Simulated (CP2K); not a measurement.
# doublet [SiF4]+: levels of theory compared

Aim: a comparison of 4 runs (PM3, GFN1-xTB, GFN2-xTB, PM6) of doublet [SiF4]+. 

The calculation is run with CP2K 2026.2.

5 further runs of the same task are left out: 4 that didn't finish, 1 set aside as unsound or not needed.

**Experimental background.**

The values below come from reference works and describe gaseous, tetrahedral SiF₄. The standard enthalpy of formation from the elements is −1615.0 ± 0.8 kJ/mol [1], and a second compilation gives −1614.95 ± 0.85 kJ/mol at 298.15 K [3], which is the same figure before rounding. An older value of −370 kcal/mol at 298.15 K [2] is less negative by some 16 kcal/mol, far outside those uncertainties, and is best set aside. For the Si–F bond length, 155.5 pm [7] stands beside an average of 1.561 ± 0.003 Å [8]. The usual value is close to 1.55 Å, which favours the shorter length and makes the longer one doubtful at the level of its stated uncertainty. The symmetric stretch ν₁ (A₁) is put at 800.8 cm⁻¹ [5] and 800 cm⁻¹ [6], and the antisymmetric stretch ν₃ (F₂) at 1029.6 [5], 1031 [4] and 1031.8 cm⁻¹ [6]. Of the bends, ν₂ (E) is given as 264.2 [5] and 268 cm⁻¹ [6], and ν₄ (F₂) as 388.7 [5], 389.4 [6] and 391 cm⁻¹ [4]. The widest disagreement among these frequencies is thus the 4 cm⁻¹ in ν₂, a mode that is forbidden in the infrared.

Photoelectron spectroscopy of the gas gives a Si 2p binding energy of 111.5 eV [9]. In soft X-ray absorption, Rydberg series converge to limits at 110.8 and 111.4 eV [11]; their separation of 0.6 eV matches the familiar spin–orbit splitting of Si 2p, so that they probably mark the 2p₃/₂ and 2p₁/₂ thresholds. Whether the photoelectron value is read as the 2p₃/₂ line or as the statistically weighted mean of the doublet, it lies about half an electronvolt or more above the corresponding energy from the series limits. It is the better guide to the absolute energy, because a series limit depends on the assignment and extrapolation of the series, whereas the splitting is less affected. The average dipole polarizability of the ground state is 5.45 × 10⁻²⁴ cm³ [10]. This is well above the purely electronic polarizability, roughly 3.3 × 10⁻²⁴ cm³, and the excess probably reflects the vibrational contribution of the strongly polar F₂ modes. A calculation with fixed nuclei omits that contribution and would fall far below the tabulated value.

Sources

[1] a printed reference work, on standard thermodynamic data of inorganic substances
[2] a printed reference work, on heats and free energies of formation of inorganic compounds
[3] a printed reference work, on standard thermochemical values of elements and compounds
[4] a printed reference work, on vibrational frequencies and rotational constants of small molecules
[5] a printed reference work, on vibrational frequencies of tetrahedral halogeno compounds
[6] a printed reference work, on vibrational frequencies of small polyatomic molecules
[7] a printed reference work, on bonding and geometry of period 3 fluorides
[8] a printed reference work, on bond lengths and angles of inorganic molecules
[9] a printed reference work, on core-level binding energies from photoelectron spectroscopy
[10] a printed reference work, on average electric dipole polarizabilities of molecules
[11] a printed reference work, on synchrotron absorption and photoionization spectroscopy of molecules

This is context; the session makes no direct comparison.

**1. The system as given**

[SiF4]+: 5 atoms, total charge +1, spin state doublet. SMILES of the parent species: `F[Si](F)(F)F`. Geometry: relaxed at PBE0-D4/def2-TZVP. That shape belongs to the parent species and isn't relaxed for this state.

Bond lengths: F1–Si2 1.562 Å, Si2–F3 1.562 Å, Si2–F4 1.562 Å, Si2–F5 1.562 Å. Angles: F1–Si2–F3 109.5°, F1–Si2–F4 109.5°, F1–Si2–F5 109.5°, F3–Si2–F4 109.5°, F3–Si2–F5 109.5°, F4–Si2–F5 109.5°.

**2. The energy at PM3 (run 1)**

File gas.inp:

```
&GLOBAL
    PROJECT gas
    RUN_TYPE ENERGY
    PRINT_LEVEL MEDIUM
&END GLOBAL

&FORCE_EVAL
    METHOD Quickstep
    &DFT
        CHARGE 1
        MULTIPLICITY 2
        SPIN_POLARIZED T
        &QS
            METHOD PM3
            EPS_DEFAULT 1.0E-10
            &SE
                &COULOMB
                    CUTOFF [angstrom] 50
                    RC_RANGE [angstrom] 0
                &END COULOMB
                &EXCHANGE
                    CUTOFF [angstrom] 50
                    RC_RANGE [angstrom] 0
                &END EXCHANGE
            &END SE
        &END QS
        &POISSON
            PERIODIC NONE
            POISSON_SOLVER ANALYTIC
        &END POISSON
        &SCF
            SCF_GUESS ATOMIC
            EPS_SCF 1.0E-06
            MAX_SCF 30
            &OT
                MINIMIZER DIIS
                PRECONDITIONER FULL_SINGLE_INVERSE
            &END OT
            &OUTER_SCF
                EPS_SCF 1.0E-06
                MAX_SCF 8
            &END OUTER_SCF
        &END SCF
        &PRINT
            &MOMENTS
                PERIODIC F
                REFERENCE COM
                MAX_MOMENT 1
            &END MOMENTS
            &MO_CUBES
                NLUMO 3
                NHOMO -1
                WRITE_CUBE F
            &END MO_CUBES
            &HIRSHFELD OFF
            &END HIRSHFELD
        &END PRINT
    &END DFT
    &SUBSYS
        &CELL
            ABC 18.4 18.1 18.5
            PERIODIC NONE
        &END CELL
        &COORD
            UNIT bohr
            F      0.2706088    -1.4965308     2.5293228
            Si     0.0000000     0.0000000     0.0000000
            F     -1.9787322     2.1626404     0.3434577
            F     -0.9018340    -1.8288958    -2.1335764
            F      2.6099574     1.1627863    -0.7392042
        &END COORD
        &TOPOLOGY
            &CENTER_COORDINATES
            &END CENTER_COORDINATES
        &END TOPOLOGY
    &END SUBSYS
&END FORCE_EVAL
```

Launch:

```bash
OMP_NUM_THREADS=1 cp2k.psmp -i gas.inp > gas.out 2>&1
```

The log of the run:

```text
CP2K| version string:                                       CP2K version 2026.2
[...]
 GLOBAL| Method name                                                        CP2K
[...]
 GLOBAL| Run type                                                         ENERGY
[...]
                             - Atoms:                                          5
[...]
                             - Spherical basis functions:                     20
[...]
 Number of electrons:                                                         16
[...]
     1 OT DIIS     0.80E-01    0.0     0.11932523       -64.1720449043 -6.42E+01
[...]
     1 OT DIIS     0.80E-01    0.0     0.00000071       -67.2024453881 -7.41E-10
  *** SCF run converged in     1 steps ***
  Core-core repulsion energy [eV]:                           2101.13751792628818
  Core Hamiltonian energy [eV]:                             -3160.19332862323881
  Two-electron integral energy [eV]:                        -1539.23145371455644
  Electronic energy [eV]:                                   -3929.80905548051715
  Total energy [eV]:                                        -1828.67153755422919
  Atomic reference energy [eV]:                              1825.83371634283344
  Heat of formation [kcal/mol]:                               -65.44171696870008
[...]
 SE_DIPOLE| Moment [Debye]         -4.40405312      -1.94222324       1.36741493
 SE_DIPOLE| Derivative [a.u.]       0.00000000       0.00000000       0.00000000
 *** WARNING in qs_scf_post_se.F:140 :: Printing of MO cube files not ***
 *** implemented for Semi-Empirical method.                           ***
 ENERGY| Total FORCE_EVAL ( QS ) energy [hartree]            -67.202445388077166
[...]
```

Wall time 1.1 s (1 thread of Arm Neoverse V1, shared host).

**3. A single-point energy at GFN1-xTB (run 2)**

File mol.inp:

```
&GLOBAL
    PROJECT mol
    RUN_TYPE ENERGY
    PRINT_LEVEL MEDIUM
&END GLOBAL
&FORCE_EVAL
    METHOD QS
    &DFT
        CHARGE 1
        MULTIPLICITY 2
        UKS T
        ! Quickstep
        &QS
            METHOD XTB
            EPS_DEFAULT 1.0E-10
            &XTB
                GFN_TYPE TBLITE
                &TBLITE
                    METHOD GFN1
                &END TBLITE
                CHECK_ATOMIC_CHARGES F
            &END XTB
        &END QS
        &POISSON
            PERIODIC NONE
            POISSON_SOLVER ANALYTIC
        &END POISSON
        &SCF
            SCF_GUESS ATOMIC
            EPS_SCF 1.0E-07
            MAX_SCF 150
            ADDED_MOS 2
            &DIAGONALIZATION
                ALGORITHM STANDARD
            &END DIAGONALIZATION
            &MIXING
                METHOD DIRECT_P_MIXING
                ALPHA 0.4
            &END MIXING
            &SMEAR ON
                METHOD FERMI_DIRAC
                ELECTRONIC_TEMPERATURE [K] 300
                FIXED_MAGNETIC_MOMENT 1.0
            &END SMEAR
        &END SCF
        &PRINT
            &MOMENTS
                PERIODIC F
                REFERENCE COM
                MAX_MOMENT 1
            &END MOMENTS
            &MO ON
                ENERGIES T
                OCCUPATION_NUMBERS T
                NDIGITS 6
                &EACH
                    QS_SCF 0
                &END EACH
                ADD_LAST NUMERIC
            &END MO
            &HIRSHFELD OFF
            &END HIRSHFELD
        &END PRINT
    &END DFT
    ! atoms, cell and kinds
    &SUBSYS
        &CELL
            ABC [angstrom] 14.4 14.1 14.5
            PERIODIC NONE
        &END CELL
        &COORD
            UNIT bohr
            F      0.2706088    -1.4965308     2.5293228
            Si     0.0000000     0.0000000     0.0000000
            F     -1.9787322     2.1626404     0.3434577
            F     -0.9018340    -1.8288958    -2.1335764
            F      2.6099574     1.1627863    -0.7392042
        &END COORD
        &TOPOLOGY
            &CENTER_COORDINATES
            &END CENTER_COORDINATES
        &END TOPOLOGY
    &END SUBSYS
&END FORCE_EVAL
```

Launch:

```bash
OMP_NUM_THREADS=1 cp2k.psmp -i mol.inp > mol.out 2>&1
```

The log of the run:

```text
CP2K| version string:                                       CP2K version 2026.2
[...]
 GLOBAL| Method name                                                        CP2K
[...]
 GLOBAL| Run type                                                         ENERGY
[...]
                             - Atoms:                                          5
[...]
                             - Spherical basis functions:                     25
[...]
 Number of electrons:                                                         16
[...]
  *** SCF run converged in    36 steps ***
[...]
  Fermi energy:                                                -0.66787080675278
[...]
 TB_DIPOLE| Moment [Debye]          0.00000099       0.00000207      -0.00000070
 TB_DIPOLE| Derivative [a.u.]       0.00000000       0.00000000       0.00000000
[...]
 ENERGY| Total FORCE_EVAL ( QS ) energy [hartree]            -22.001227203585689
[...]
```

Run time: 0.32 s. Hardware: 1 thread of Arm Neoverse V1, shared host.

Run 3 isn't shown in full; the table further down has it.

**4. The energy at PM6 (run 4)**

File molecule.inp:

```
&GLOBAL
    PROJECT molecule
    RUN_TYPE ENERGY
    PRINT_LEVEL MEDIUM
&END GLOBAL

&FORCE_EVAL
    METHOD Quickstep
    &DFT
        CHARGE 1
        MULTIPLICITY 2
        UNRESTRICTED_KOHN_SHAM T
        # Quickstep
        &QS
            METHOD PM6
            EPS_DEFAULT 1.0E-10
            &SE
                &COULOMB
                    CUTOFF [angstrom] 50
                    RC_RANGE [angstrom] 0
                &END COULOMB
                &EXCHANGE
                    CUTOFF [angstrom] 50
                    RC_RANGE [angstrom] 0
                &END EXCHANGE
            &END SE
        &END QS
        # isolated system
        &POISSON
            PERIODIC NONE
            POISSON_SOLVER ANALYTIC
        &END POISSON
        &SCF
            SCF_GUESS ATOMIC
            EPS_SCF 1.0E-06
            MAX_SCF 40
            &OT
                MINIMIZER CG
                PRECONDITIONER FULL_SINGLE_INVERSE
            &END OT
            &OUTER_SCF
                EPS_SCF 1.0E-06
                MAX_SCF 10
            &END OUTER_SCF
        &END SCF
        # extra output
        &PRINT
            &MOMENTS
                PERIODIC F
                REFERENCE COM
                MAX_MOMENT 1
            &END MOMENTS
            &MO_CUBES
                NLUMO 3
                NHOMO -1
                WRITE_CUBE F
            &END MO_CUBES
            &HIRSHFELD OFF
            &END HIRSHFELD
        &END PRINT
    &END DFT
    # atoms, cell and kinds
    &SUBSYS
        # box in angstrom
        &CELL
            ABC 14.4 14.1 14.5
            PERIODIC NONE
        &END CELL
        &COORD
            F      0.143200    -0.791930     1.338460
            Si     0.000000     0.000000     0.000000
            F     -1.047100     1.144420     0.181750
            F     -0.477230    -0.967810    -1.129040
            F      1.381130     0.615320    -0.391170
        &END COORD
        &TOPOLOGY
            &CENTER_COORDINATES
            &END CENTER_COORDINATES
        &END TOPOLOGY
    &END SUBSYS
&END FORCE_EVAL
```

Launch:

```bash
OMP_NUM_THREADS=1 cp2k.psmp molecule.inp > molecule.out
```

The log of the run:

```text
CP2K| version string:                                       CP2K version 2026.2
[...]
 GLOBAL| Method name                                                        CP2K
[...]
 GLOBAL| Run type                                                         ENERGY
[...]
                             - Atoms:                                          5
[...]
                             - Spherical basis functions:                     25
[...]
 Number of electrons:                                                         16
[...]
     1 OT CG       0.80E-01    0.0     0.16760225       -67.4001192291 -6.74E+01
[...]
    35 OT CG       0.41E+00    0.0     0.00000085       -71.6781848945 -3.41E-10
  *** SCF run converged in    35 steps ***
  Core-core repulsion energy [eV]:                           2185.43072709941180
  Core Hamiltonian energy [eV]:                             -3241.01171598607971
  Two-electron integral energy [eV]:                        -1789.76322883888997
  Electronic energy [eV]:                                   -4135.89333040552447
  Total energy [eV]:                                        -1950.46260330611267
  Atomic reference energy [eV]:                              1949.03542984283376
  Heat of formation [kcal/mol]:                               -32.91140452192194
[...]
 SE_DIPOLE| Moment [Debye]          2.47792033      -2.42473846      -1.03988242
 SE_DIPOLE| Derivative [a.u.]       0.00000000       0.00000000       0.00000000
 *** WARNING in qs_scf_post_se.F:140 :: Printing of MO cube files not ***
 *** implemented for Semi-Empirical method.                           ***
 ENERGY| Total FORCE_EVAL ( QS ) energy [hartree]            -71.678184894524179
[...]
```

Run time: 2.5 s. Hardware: 1 thread of Arm Neoverse V1, shared host.

**5. Overview of the runs**

| run | level | SCF convergence threshold | iteration cap | energy (Eh) | wall time |
| --- | --- | --- | --- | --- | --- |
| 1 | PM3 | 1e-06 | 30 | -67.202445 | 1.1 s |
| 2 | GFN1-xTB | 1e-07 | 150 | -22.001227 | 0.32 s |
| 3 | GFN2-xTB | 1e-07 | 150 | -20.202535 | 0.34 s |
| 4 | PM6 | 1e-06 | 40 | -71.678185 | 2.5 s |

**6. What came out**

```
                quantity           value
     run 4: total energy    -71.67818 Eh
run 4: heat of formation  -32.9 kcal/mol
```

**Reading.** Force-field and semi-empirical energies have zeros of their own, so their totals don't compare. All runs together took 4.3 s, the longest 2.5 s.
